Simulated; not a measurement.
# LaS: relaxing cell and atoms and phonons, part 2 of 3

Aim: for LaS, 4 runs in a chain (relaxing cell and atoms and phonons).

DFT PBE, scalar-relativistic, plane waves, PAW. The steps go on from the part before.

## Step 3: Phonons

It takes the final geometry of step 2.

Input file input.yaml:

```yaml
crystal:
  lattice:
    - [0.0, 2.7735556813, 2.7735556813]
    - [2.7735556813, 0.0, 2.7735556813]
    - [2.7735556813, 2.7735556813, 0.0]
  atoms:
    - { symbol: La, position: [0.0, 0.0, 0.0] }
    - { symbol: S, position: [0.5, 0.5, 0.5] }
scf:
  occupations: { method: fermi_dirac, width: 0.1 }
output:
  eigenvalues: true
hamiltonian:
  xc: pbe
phonons:
  method: dfpt
  qmesh: [4, 4, 4]
  temperatures: { t_max: 600, t_step: 100 }
  qpath:
    path:
      - [[0.0, 0.0, 0.0], [0.5, 0.0, 0.5], [0.625, 0.25, 0.625]]
      - [[0.375, 0.375, 0.75], [0.0, 0.0, 0.0], [0.5, 0.5, 0.5], [0.5, 0.25, 0.75], [0.5, 0.0, 0.5]]
    npoints: 8
kpoints:
  mp_grid: { grid: [12, 12, 12] }
```

Run with:

```sh
> dft run input.yaml --threads 4 --pin off --max-ram 8192MiB --backend cpu --events-out ev --progress --plain --runs-dir out
```

Output:

```text
Warning: RAYON_NUM_THREADS=4 ignored (pool sized by the plan → 4); use --threads N
Engine: dft, x86_64-unknown-linux-gnu
Pseudopotentials: kind: paw
Pseudopotential: La, paw, valence charge 11, recommended cutoff 420 eV (normal), La.paw
Pseudopotential: S, paw, valence charge 6, recommended cutoff 420 eV (normal), S.paw
Functional definition: PBE
  parameter kappa = 0.804
  parameter beta = 0.06672455060314922
  exchange = pbe_x(kappa = kappa, mu = beta*pi^2/3)
  correlation = pbe_c(beta = beta)
Crystal: 2 atoms, lattice volume = 42.672 Å³
Basis set: ecut = 420 eV, 869 PW (Γ), exchange–correlation on 54×54×54 points (8 copies of the dense FFT grid, shifted against one another)
Bands: 13, of which v1, the nominal top of the filled ones, is band 9 counted from 1 (8 counted from 0)
Symmetry: 48 space group operations
k-points: 72 of 1728
Non-local potential: La, projectors of the file, l = 0: 3, l = 1: 2, l = 2: 2, l = 3: 3
Non-local potential: S, projectors of the file, l = 0: 2, l = 1: 2, l = 2: 2
PAW form: soft (Blöchl's): semilocal exchange-correlation on the pseudo side does not see the compensation charge
PAW one-centre angular grid: La, 590 points (default); XC on 64 Gauss nodes
PAW one-centre angular grid: S, 110 points (default); XC on 64 Gauss nodes
Initial density: superposition of atomic densities (neutral atoms: chi_scale 0, normalization atom), corrected by the library's trained network
Initial wavefunctions: pseudopotential atomic-orbital guess
Functional: x = pbe(κ = 0.804, μ = 0.2195149727645171), c = pbe(β = 0.06672455060314922)
SCF iter   1: F=—  HF=-7156.061009 eV  |F-HF|=—  |Δ(HF+E_count)|=         —  Δρ=1.38e-3  dr2=3.90e-4  ethr=1.77e-3  ⟨swp⟩=4.8  Hψ=4790  notcnv=0
preconditioner: auto → Kerker (q_TF=auto, 2.340 Å⁻¹)  [metal: Δε(μ)=0.067 eV  Ē_g=12.093 eV  σ=0.100 eV  W_gap=0.17  n_scr=14 (ndim 8)  ℏωp=22.0 eV  f_vac=0.000  D(μ)=0.85/eV (n_scr^D=0)]
SCF iter   2: F=—  HF=-7156.059202 eV  |F-HF|=—  |Δ(HF+E_count)|=   1.81e-3  Δρ=8.30e-4  dr2=1.62e-4  ethr=2.29e-6  ⟨swp⟩=2.2  Hψ=1989  notcnv=0
SCF iter   3: F=—  HF=-7156.059307 eV  |F-HF|=—  |Δ(HF+E_count)|=   1.05e-4  Δρ=1.73e-4  dr2=7.17e-6  ethr=9.54e-7  ⟨swp⟩=2.9  Hψ=1627  notcnv=0
SCF iter   4: F=—  HF=-7156.059310 eV  |F-HF|=—  |Δ(HF+E_count)|=   3.21e-6  Δρ=7.62e-5  dr2=9.89e-7  ethr=4.22e-8  ⟨swp⟩=2.3  Hψ=1565  notcnv=0
SCF iter   5: F=—  HF=-7156.059310 eV  |F-HF|=—  |Δ(HF+E_count)|=   1.30e-7  Δρ=1.07e-5  dr2=3.47e-8  ethr=5.82e-9  ⟨swp⟩=1.0  Hψ=936  notcnv=0
SCF iter   6: F=—  HF=-7156.059310 eV  |F-HF|=—  |Δ(HF+E_count)|=   2.18e-8  Δρ=2.23e-6  dr2=1.80e-9  ethr=2.04e-10  ⟨swp⟩=2.9  Hψ=1551  notcnv=0
SCF iter   7: F=—  HF=-7156.059310 eV  |F-HF|=—  |Δ(HF+E_count)|=   1.04e-9  Δρ=7.01e-7  dr2=1.12e-10  ethr=1.06e-11  ⟨swp⟩=2.9  Hψ=1614  notcnv=0
SCF iter   8: F=-7156.059310 eV  HF=-7156.059310 eV  |F-HF|=3.64e-12  |Δ(HF+E_count)|=  1.21e-10  Δρ=2.14e-7  dr2=6.23e-12  ethr=1.00e-12  ⟨swp⟩=5.8  Hψ=4042  notcnv=0
SCF 1 converged in 8 iterations: F = -7156.059310 eV  dr2 = 6.23e-12
phonons: the bands overlap, so this run is a metal and interpolates without the dipole-dipole term. If the crystal is really an insulator or semiconductor, its LO-TO splitting is missing
NSCF: frozen V_eff on 72 k-points
WARN: eigensolver did not converge in 9 slots of this pass, the one above among them; of largest residual over every band (k=16): 1 band(s) unlocked (lowest unlocked band 12, counted from 0; max residual 5.79e-5 eV among the unlocked bands, 5.79e-5 eV over every band); of lowest unlocked band (k=8): band 12
NSCF: frozen V_eff on 163 k-points
DFPT response loops at q = (0, 0, 0) (fractional): preconditioner auto → Kerker (q_TF=auto, 2.340 Å⁻¹) (partly filled bands, converged f_vac=0.000); β = 1.00, the filter's whole step (`scf.mixing.beta` (0.50) is not read by the response loops under this deck's `scf.mixing.preconditioner`; to damp them name `kerker` or `kerker_dos`, under which they read `scf.mixing.beta`, and type it under 1.00, their step now; both keys bind the ground state too); Broyden in place of MSR1
NSCF: frozen V_eff on 1872 k-points
DFPT response loops at q = (0, 0, 0.25) (fractional): mixed as the last ones told, above
NSCF: frozen V_eff on 952 k-points
DFPT response loops at q = (0, 0, -0.5) (fractional): mixed as the last ones told, above
NSCF: frozen V_eff on 1020 k-points
DFPT response loops at q = (0, 0.25, 0.25) (fractional): mixed as the last ones told, above
NSCF: frozen V_eff on 3456 k-points
DFPT response loops at q = (0, 0.25, -0.5) (fractional): mixed as the last ones told, above
NSCF: frozen V_eff on 1872 k-points
DFPT response loops at q = (0, 0.25, -0.25) (fractional): mixed as the last ones told, above
NSCF: frozen V_eff on 560 k-points
DFPT response loops at q = (0, -0.5, -0.5) (fractional): mixed as the last ones told, above
NSCF: frozen V_eff on 1020 k-points
DFPT response loops at q = (0.25, -0.5, -0.25) (fractional): mixed as the last ones told, above
SCF converged after 8 iterations
Free energy (F): -7156.059310 eV
Harris-Foulkes:  -7156.059310 eV  (|F-HF|=3.64e-12)
Internal energy: -7156.030936 eV  (E = F + TS)
E sigma→0 (E₀):  -7156.045123 eV
Entropy (-TS):   -0.028374 eV (-14.187 meV/atom)
Fermi energy:    13.866220 eV
--- Per-component energies (eV) ---
  E_band       = 19.063368
  E_kinetic    = 309.789596
  E_local      = -316.972572  (includes V_loc(G=0)·N_el)
  E_nonlocal   = 125.083532
  E_hartree    = 106.013497
  E_xc         = -241.189818
  E_vxc        = -241.408837  (∫ρ·V_xc dr)
  E_paw        = -6017.765034  (= ΣΔE_a)
  E_vpaw       = -69.455349  (= ΣTr[D̂ρ^β])
  E_aug_tail   = 0.000001  (compensation charges beyond the density's cutoff)
  E_ewald      = -1120.990137
  E_smearing   = -0.028374  (= −TS)
  E_closure    = 0.000000  (closes the sum)
  Σ components = -7156.059310   (vs F -7156.059310, Δ=0.00e0)
--- Band table (eV; the first three rows and the last of 72) ---
  k-point 0: bands = ["-18.6251", "-2.0569", "-2.0569", "-2.0569", "-0.1953", "10.6702", "10.6702", "10.6702", "14.0475", "14.0475", "14.0475", "15.2194", "15.2194"]
  k-point 1: bands = ["-18.6141", "-2.3298", "-2.0628", "-2.0628", "0.0916", "10.3997", "10.4712", "10.4712", "14.0093", "14.1707", "14.1707", "15.4592", "15.4592"]
  k-point 2: bands = ["-18.5839", "-2.8659", "-2.0789", "-2.0789", "0.6683", "9.7620", "10.0186", "10.0186", "14.0175", "14.5112", "14.5112", "15.9268", "15.9268"]
  k-point 71: bands = ["-18.4058", "-3.0614", "-2.9232", "-2.9232", "0.8629", "8.9068", "10.4840", "10.4840", "14.4585", "14.4585", "16.3143", "16.3143", "16.3707"]
--- Phonons (Γ-DFPT): 2 representative perturbations + reference (Σ response iterations 6) ---
  ASR residual: 1.445e-4 → 0.000e0 eV/Å²; symmetrization residual: 1.715e-7 eV/Å²
  ASR residual per site (eV/Å²): 1.45e-4 1.51e-5
  Γ frequencies (cm⁻¹): 0.00 0.00 0.00 336.27 336.27 336.27
--- Phonons (arbitrary-q DFPT): 8 irreducible q on the 4×4×4 mesh ---
  q = [0.0000, 0.0000, 0.0000] (star 1, of the zone-centre solve; hermiticity 3.17e-8, symmetrization 8.43e-14): -0.00 -0.00 0.00 336.27 336.27 336.27
  q = [0.0000, 0.0000, 0.2500] (star 8, 2 solved perturbations on 936 of 1728 k-point pairs; hermiticity 6.22e-8, symmetrization 9.40e-14): 100.51 100.51 120.32 327.72 327.72 328.41
  q = [0.0000, 0.0000, -0.5000] (star 4, 2 solved perturbations on 476 of 1728 k-point pairs; hermiticity 7.30e-15, symmetrization 7.83e-14): 144.49 144.49 152.78 309.91 309.91 324.38
  q = [0.0000, 0.2500, 0.2500] (star 6, 4 solved perturbations in 1608 linear systems a pass and spin channel, the states on 510 of 1728 k-point pairs; hermiticity 5.41e-8, symmetrization 1.28e-14): 46.96 46.96 148.72 324.75 324.75 326.69
  q = [0.0000, 0.2500, -0.5000] (star 24, 4 solved perturbations in 5328 linear systems a pass and spin channel, the states on 1728 of 1728 k-point pairs; hermiticity 7.62e-8, symmetrization 4.97e-14): 117.19 118.42 126.68 318.20 320.64 323.76
  q = [0.0000, 0.2500, -0.2500] (star 12, 4 solved perturbations in 2892 linear systems a pass and spin channel, the states on 936 of 1728 k-point pairs; hermiticity 9.37e-8, symmetrization 1.75e-14): 65.89 142.99 155.59 317.67 317.99 323.31
  q = [0.0000, -0.5000, -0.5000] (star 3, 4 solved perturbations in 886 linear systems a pass and spin channel, the states on 280 of 1728 k-point pairs; hermiticity 5.58e-8, symmetrization 5.54e-14): 83.26 83.26 103.46 321.41 321.41 325.14
  q = [0.2500, -0.5000, -0.2500] (star 6, 4 solved perturbations in 1544 linear systems a pass and spin channel, the states on 510 of 1728 k-point pairs; hermiticity 1.02e-7, symmetrization 5.34e-14): 93.43 93.43 146.21 320.43 320.43 320.50
  sum rule: each row above includes the acoustic sum rule's correction from the zone centre's row sums; it moved no ω² by more than (0.53 cm⁻¹)²
  mesh force constants: q→R imaginary residual 5.92e-18; ASR residual 1.445e-4 → 0.000e0 eV/Å²; symmetrization residual 1.066e-14 eV/Å²
  interpolated dispersion: 50 rows × 6 modes
  density of states and harmonic sums: on the 20×20×20 q-mesh, interpolated from the force constants of a 4×4×4 supercell (no non-analytic term)
  largest difference from the sums on the solved wave vectors: F 5.40e-3 eV, S 1.30e-5 and C_V 4.01e-6 eV/K
  zero-point energy: 0.080965 eV/cell   skipped modes (ω ≤ 0): 3   left out of the sums: 6.25e-5 of the cell's modes: C_V's classical limit lies that fraction below 3 k_B per atom; for a crystal, a wire or a layer, F and S can be off by more, and a phonons.interpolated_qmesh denser along its periods is the remedy for the sampling
```

It took 1.9 min on 4 threads of Intel Xeon 6975P-C (Granite Rapids), shared host; peak memory 2.8 GiB.

From phbands.tsv, interpolated from the 4×4×4 mesh, the frequencies at the labelled points (cm⁻¹; i: imaginary):

```
point              frequencies
    X    83 83 104 321 321 325
    U   89 121 128 319 322 323
    K   89 121 128 319 322 323
    L  144 144 153 310 310 324
    W    93 93 146 320 320 320
```

Phonon density of states in bins of 10 cm⁻¹:

bin centre (cm⁻¹), share of modes (%) and a bar:
```
        5        0.0 
       15        0.1 
       25        0.2 
       35        0.5 
       45        0.7 #
       55        1.1 #
       65        1.6 ##
       75        2.4 ##
       85        4.0 ####
       95        5.8 ######
      105        5.0 #####
      115        4.8 #####
      125        5.2 #####
      135        6.5 ######
      145        9.3 #########
      155        2.7 ###
      165        0.0 
      175        0.0 
      185        0.0 
      195        0.0 
      205        0.0 
      215        0.0 
      225        0.0 
      235        0.0 
      245        0.0 
      255        0.0 
      265        0.0 
      275        0.0 
      285        0.0 
      295        0.0 
      305        0.0 
      315       16.8 ################
      325       30.6 ##############################
      335        2.6 ###
```

Harmonic thermodynamics from phthermo.tsv, per atom:

```csv
T (K),F_vib (meV),S (k_B),C_V (k_B)
0,40.5,0.00,0.00
100,37.1,1.08,1.52
200,21.6,2.45,2.39
300,-4.2,3.49,2.70
400,-37.8,4.28,2.82
500,-77.6,4.92,2.88
600,-122.3,5.45,2.92
```

(Continued in part 3 of 3.)
